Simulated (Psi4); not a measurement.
**HF/cc-pVQZ (density fitting, sweep point 3) run of SiF4 (silicon tetrafluoride)**

Aim: a single-point energy of SiF4 (silicon tetrafluoride). 

Program for the calculation: Psi4 1.11.

6 further runs of the same task are left out: 6 set aside as unsound or not needed.

**What is known from experiment.**

The values below come from reference works and describe gaseous, tetrahedral SiF₄. The standard enthalpy of formation from the elements is −1615.0 ± 0.8 kJ/mol [1], and a second compilation gives −1614.95 ± 0.85 kJ/mol at 298.15 K [3], which is the same figure before rounding. An older value of −370 kcal/mol at 298.15 K [2] is less negative by some 16 kcal/mol, far outside those uncertainties, and is best set aside. For the Si–F bond length, 155.5 pm [7] stands beside an average of 1.561 ± 0.003 Å [8]. The usual value is close to 1.55 Å, which favours the shorter length and makes the longer one doubtful at the level of its stated uncertainty. The symmetric stretch ν₁ (A₁) is put at 800.8 cm⁻¹ [5] and 800 cm⁻¹ [6], and the antisymmetric stretch ν₃ (F₂) at 1029.6 [5], 1031 [4] and 1031.8 cm⁻¹ [6]. Of the bends, ν₂ (E) is given as 264.2 [5] and 268 cm⁻¹ [6], and ν₄ (F₂) as 388.7 [5], 389.4 [6] and 391 cm⁻¹ [4]. The widest disagreement among these frequencies is thus the 4 cm⁻¹ in ν₂, a mode that is forbidden in the infrared.

Photoelectron spectroscopy of the gas gives a Si 2p binding energy of 111.5 eV [9]. In soft X-ray absorption, Rydberg series converge to limits at 110.8 and 111.4 eV [11]; their separation of 0.6 eV matches the familiar spin–orbit splitting of Si 2p, so that they probably mark the 2p₃/₂ and 2p₁/₂ thresholds. Whether the photoelectron value is read as the 2p₃/₂ line or as the statistically weighted mean of the doublet, it lies about half an electronvolt or more above the corresponding energy from the series limits. It is the better guide to the absolute energy, because a series limit depends on the assignment and extrapolation of the series, whereas the splitting is less affected. The average dipole polarizability of the ground state is 5.45 × 10⁻²⁴ cm³ [10]. This is well above the purely electronic polarizability, roughly 3.3 × 10⁻²⁴ cm³, and the excess probably reflects the vibrational contribution of the strongly polar F₂ modes. A calculation with fixed nuclei omits that contribution and would fall far below the tabulated value.

Sources

[1] a printed reference work, on standard thermodynamic data of inorganic substances
[2] a printed reference work, on heats and free energies of formation of inorganic compounds
[3] a printed reference work, on standard thermochemical values of elements and compounds
[4] a printed reference work, on vibrational frequencies and rotational constants of small molecules
[5] a printed reference work, on vibrational frequencies of tetrahedral halogeno compounds
[6] a printed reference work, on vibrational frequencies of small polyatomic molecules
[7] a printed reference work, on bonding and geometry of period 3 fluorides
[8] a printed reference work, on bond lengths and angles of inorganic molecules
[9] a printed reference work, on core-level binding energies from photoelectron spectroscopy
[10] a printed reference work, on average electric dipole polarizabilities of molecules
[11] a printed reference work, on synchrotron absorption and photoionization spectroscopy of molecules

The runs below aren't set against these values.

### 1 Starting point

The species is SiF4 (5 atoms), meant as a singlet with charge 0. As SMILES, `F[Si](F)(F)F`. The shape is that of a PBE0-D4/def2-TZVP optimisation.

Bond lengths: F1–Si2 1.562 Å, Si2–F3 1.562 Å, Si2–F4 1.562 Å, Si2–F5 1.562 Å. Angles: F1–Si2–F3 109.5°, F1–Si2–F4 109.5°, F1–Si2–F5 109.5°, F3–Si2–F4 109.5°, F3–Si2–F5 109.5°, F4–Si2–F5 109.5°.

### 2 A single-point energy at HF/cc-pVQZ (density fitting, sweep point 3)

File job.in:

```
memory 1600 MB

molecule geom {
  F      0.143200    -0.791930     1.338460
  Si     0.000000     0.000000     0.000000
  F     -1.047100     1.144420     0.181750
  F     -0.477230    -0.967810    -1.129040
  F      1.381130     0.615320    -0.391170
  units angstrom
  symmetry c1
}

set basis cc-pVQZ
set puream true
set scf_type df

energy_value, wavefunction = energy('scf', return_wfn=True)
```

Run with:

```bash
$ psi4 -i job.in -o job.out -n 1
```

job.out:

```text
[...]
  Running in c1 symmetry.
[...]
  Nuclear repulsion =  271.610939525492370
[...]
  Multiplicity = 1
[...]
  Nalpha       = 25
  Nbeta        = 25
[...]
    Number of basis functions: 279
[...]
   @DF-RHF iter   1:  -687.10112682484248   -1.03436e+00   2.04672e-03 ADIIS/DIIS
[...]
   @DF-RHF iter   6:  -687.19768347860986   -6.12396e-07   8.14655e-07 DIIS
[...]
    Orbital Energies [Eh]
    ---------------------
    Doubly Occupied:
       1A    -68.930411     2A    -26.337239     3A    -26.337239
       4A    -26.337239     5A    -26.337220     6A     -6.262472
       7A     -4.372009     8A     -4.372009     9A     -4.372009
      10A     -1.673198    11A     -1.636169    12A     -1.636168
      13A     -1.636167    14A     -0.859274    15A     -0.782102
      16A     -0.782100    17A     -0.782099    18A     -0.729839
      19A     -0.729836    20A     -0.713045    21A     -0.713045
      22A     -0.713045    23A     -0.679541    24A     -0.679541
      25A     -0.679541
[...]
  @DF-RHF Final Energy:  -687.19768347860986
   => Energetics <=
    Nuclear Repulsion Energy =            271.6109395254923697
    One-Electron Energy =               -1499.4516516933204002
    Two-Electron Energy =                 540.6430286892182266
    Total Energy =                       -687.1976834786098607
[...]
 Multipole Moments:
 ------------------------------------------------------------------------------------
     Multipole            Electronic (a.u.)      Nuclear  (a.u.)        Total (a.u.)
 ------------------------------------------------------------------------------------
 L = 1.  Multiply by 2.5417464519 to convert [e a0] to [Debye]
 Dipole X            :         -0.0000015            0.0000000           -0.0000015
 Dipole Y            :         -0.0000040            0.0000000           -0.0000040
 Dipole Z            :          0.0000010           -0.0000000            0.0000010
 Magnitude           :                                                    0.0000044
[...]
```

It took 9 s on 1 thread of Intel Xeon at 2.70GHz, shared host; peak memory 0.69 GiB.

### 3 What came out

At HF/cc-pVQZ (density fitting, sweep point 3):

| quantity | value |
| --- | --- |
| total energy | -687.19768 Eh |
| dipole moment | 0.00 D |
| HOMO energy | -18.49 eV |
| LUMO energy | 3.48 eV |
| HOMO–LUMO gap | 21.98 eV |
